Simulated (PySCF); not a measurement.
# One shape, several levels: doublet [Na2]−

Aim: a comparison of 6 runs (U-r2SCAN/def2-TZVPPD, U-revPBE/def2-TZVPPD, U-wB97X/def2-TZVPPD, UBLYP/def2-TZVPPD, UTPSS/def2-TZVPPD, UCCSD(T)/def2-TZVPPD) of doublet [Na2]−. 

Program for the calculation: PySCF 2.14.0.

6 further runs of the same task are left out: 6 set aside as unsound or not needed. Runs told in other sessions of the task aren't counted.

**What is known from experiment.**

The values below are for gas-phase disodium and come from reference works.

The adiabatic ionisation energy from ZEKE spectroscopy is 39477.9 ± 1 cm⁻¹ [1]. First ionisation energies of 4.894 ± 0.003 eV [3] and 472 kJ/mol [2] agree with it within their precision. The ZEKE value connects the lowest vibrational levels of molecule and ion. Because the ion has the softer bond, it lies roughly 20 cm⁻¹ below the difference between the two potential minima. A vertical ionisation energy, computed at the neutral geometry, is a different quantity and comes out higher, since the bond lengthens markedly on ionisation.

The equilibrium bond length is 3.0789 Å from UV spectroscopy [6], and another compilation gives 3.08 Å [4]. An old compilation from 1935 has 3.07 Å, from band spectra [5]. These distances refer to the minimum of the potential curve and can be compared directly with an optimised geometry.

The harmonic stretching constant is given as 159.1 cm⁻¹ [4] and, in a 1950 compilation, as 159.23 cm⁻¹ [8]. Both compare with a computed harmonic frequency, not with the observed fundamental.

The spectroscopic dissociation energy from the ground vibrational level, D₀, is 5943 cm⁻¹ [7]. A calculated well depth should exceed it by the zero-point energy, about 80 cm⁻¹. A value of 0.731 eV [4] is lower than this D₀ by about 0.006 eV. The compiled 75 kJ/mol [2] is doubtful as a benchmark, being higher than even the well depth implied by the spectroscopic value.

The average ground-state polarizability is listed as 30 × 10⁻²⁴ cm³ [9]. This is an old value and too low; the usual one is near 40 × 10⁻²⁴ cm³.

Sources

[1] a printed reference work, on ZEKE spectroscopy and molecular ionization potentials
[2] a printed reference work, on bond dissociation and ionization energies of small molecules
[3] a printed reference work, on ionisation energies of gas-phase atoms and small molecules
[4] a printed reference work, on atomic polarizabilities and spectroscopic constants of diatomic molecules
[5] a printed reference work, on interatomic potentials and constants of diatomic molecules
[6] a printed reference work, on gas-phase molecular structures of inorganic molecules
[7] a printed reference work, on spectroscopic constants of ground-state diatomic molecules
[8] a printed reference work, on vibrational spectra and constants of diatomic molecules
[9] a printed reference work, on average electric dipole polarizabilities of molecules

This is context; the session makes no direct comparison.

## (1) The structure to begin with

[Na2]− has 2 atoms, charge -1, and is taken as a doublet. SMILES of the parent species: `[Na][Na]`. The shape comes from GFN2-xTB, which is rough for such elements, and wasn't checked as a minimum. That shape belongs to the parent species and isn't relaxed for this state.

Bond lengths: Na1–Na2 2.737 Å.

## (2) The energy at U-r2SCAN/def2-TZVPPD (run 1)

Input file job.py:

```python
from pyscf import gto, dft

molecule = gto.Mole()
molecule.atom = '''
Na     0.000000     0.000000     0.000000
Na     0.000000     0.000000     5.171840
'''
molecule.verbose = 3
molecule.spin = 1
molecule.max_memory = 1860
molecule.basis = 'def2-tzvppd'
molecule.charge = -1
molecule.unit = 'bohr'
molecule.build()

mf = dft.UKS(molecule)
mf.xc = 'r2scan'
mf.grids.level = 5
mf.conv_tol = 1e-10
mf.kernel()
if not mf.converged:
    mf = mf.newton().run(mf.mo_coeff, mf.mo_occ)

energy = mf.e_tot
print(f'total energy: {energy:.8f} hartree')
```

The run is started by

```console
$ OMP_NUM_THREADS=1 python job.py
```

What it wrote:

```text
WARN: HOMO -0.0680840827772515 >= LUMO -0.0680840827772498

converged SCF energy = -324.521656258075  <S^2> = 0.79794115  2S+1 = 2.0473799
total energy: -324.52165626 hartree
```

It took 6.3 s on 1 thread of AMD EPYC 9R45 (Zen 5), shared host; peak memory 0.37 GiB.

## (3) A single-point energy at U-revPBE/def2-TZVPPD (run 2)

Input file run.py:

```python
from pyscf import gto, dft

system = gto.M(
    atom='''
Na     0.000000     0.000000     0.000000
Na     0.000000     0.000000     5.171840
''',
    unit='bohr',
    verbose=3,
    charge=-1,
    spin=1,
    basis='def2-tzvppd',
    max_memory=1860,
)

myscf = dft.UKS(system)
myscf.xc = 'revpbe'
myscf.conv_tol = 1e-10
myscf.grids.level = 5
myscf.kernel()
if not myscf.converged:
    myscf = myscf.newton().run(myscf.mo_coeff, myscf.mo_occ)

e_final = myscf.e_tot
print(f'total energy: {e_final:.8f} hartree')
```

The run is started by

```console
$ OMP_NUM_THREADS=1 python run.py
```

What it wrote:

```text
converged SCF energy = -324.510106173691  <S^2> = 0.7767413  2S+1 = 2.0265649
total energy: -324.51010617 hartree
```

It took 3 s on 1 thread of AMD EPYC 9R45 (Zen 5), shared host; peak memory 0.33 GiB.

Runs 3 to 5 aren't shown in full; the table further down has their settings and results.

## (4) A single-point energy at UCCSD(T)/def2-TZVPPD (run 6)

Input file run.py:

```python
from pyscf import gto, scf, cc

mol = gto.M(
    atom=[
    ('Na', (0.000000, 0.000000, 0.000000)),
    ('Na', (0.000000, 0.000000, 2.736820)),
],
    spin=1,
    verbose=3,
    basis='def2-tzvppd',
    charge=-1,
    max_memory=1860,
)

mf = scf.UHF(mol)
mf.conv_tol = 1e-10
mf.kernel()
if not mf.converged:
    mf = mf.newton().run(mf.mo_coeff, mf.mo_occ)

mycc = cc.CCSD(mf, frozen=2)
mycc.kernel()
e_t = mycc.ccsd_t()
e_tot = mycc.e_tot + e_t
print(f'total energy: {e_tot:.8f} hartree')
```

The run is started by

```console
$ OMP_NUM_THREADS=1 python run.py
```

What it wrote:

```text
converged SCF energy = -323.703570856619  <S^2> = 1.01661  2S+1 = 2.2508754
E(UCCSD) = -324.0733521629563  E_corr = -0.3697813063375431
UCCSD(T) correction = -0.00636176434612952
total energy: -324.07971393 hartree
```

Run time: 19 s. Hardware: 1 thread of AMD EPYC 9R45 (Zen 5), shared host; peak memory 0.99 GiB.

## (5) All runs side by side

```tsv
run	level	integration grid	frozen core orbitals	energy (Eh)	HOMO energy (eV)	LUMO energy (eV)	⟨S²⟩	wall time
1	U-r2SCAN/def2-TZVPPD	5	–	-324.521656	0.84	1.66	0.798	6.3 s
2	U-revPBE/def2-TZVPPD	5	–	-324.510106	0.89	1.50	0.777	3 s
3	U-wB97X/def2-TZVPPD	5	–	-324.551926	-0.33	2.50	0.777	6 s
4	UBLYP/def2-TZVPPD	5	–	-324.589193	1.06	1.43	0.760	3 s
5	UTPSS/def2-TZVPPD	5	–	-324.614546	0.87	1.21	0.773	6 s
6	UCCSD(T)/def2-TZVPPD	–	2	-324.079714	-0.47	2.62	1.017	19 s
```

## (6) Results

```
                                                         quantity          value
                                              run 6: total energy  -324.07971 Eh
run 6: HOMO energy (Hartree–Fock orbitals) (highest over α and β)       -0.47 eV
 run 6: LUMO energy (Hartree–Fock orbitals) (lowest over α and β)        2.62 eV
               run 6: correlation energy (2 core orbitals frozen)     -376.1 mEh
                                            run 6: (T) correction      -6.36 mEh
                         run 6: ⟨S²⟩ of the reference determinant          1.017
                                             run 6: T1 diagnostic          0.042
```

In words: Totals of different functionals can't be ranked against each other. In runs 1, 2, 4, 5 the HOMO lies above zero, from self-interaction, a short basis or an electron that isn't bound. Spin contamination of the reference: run 6 ⟨S²⟩ = 1.02. All runs together took 43 s, the longest 19 s.
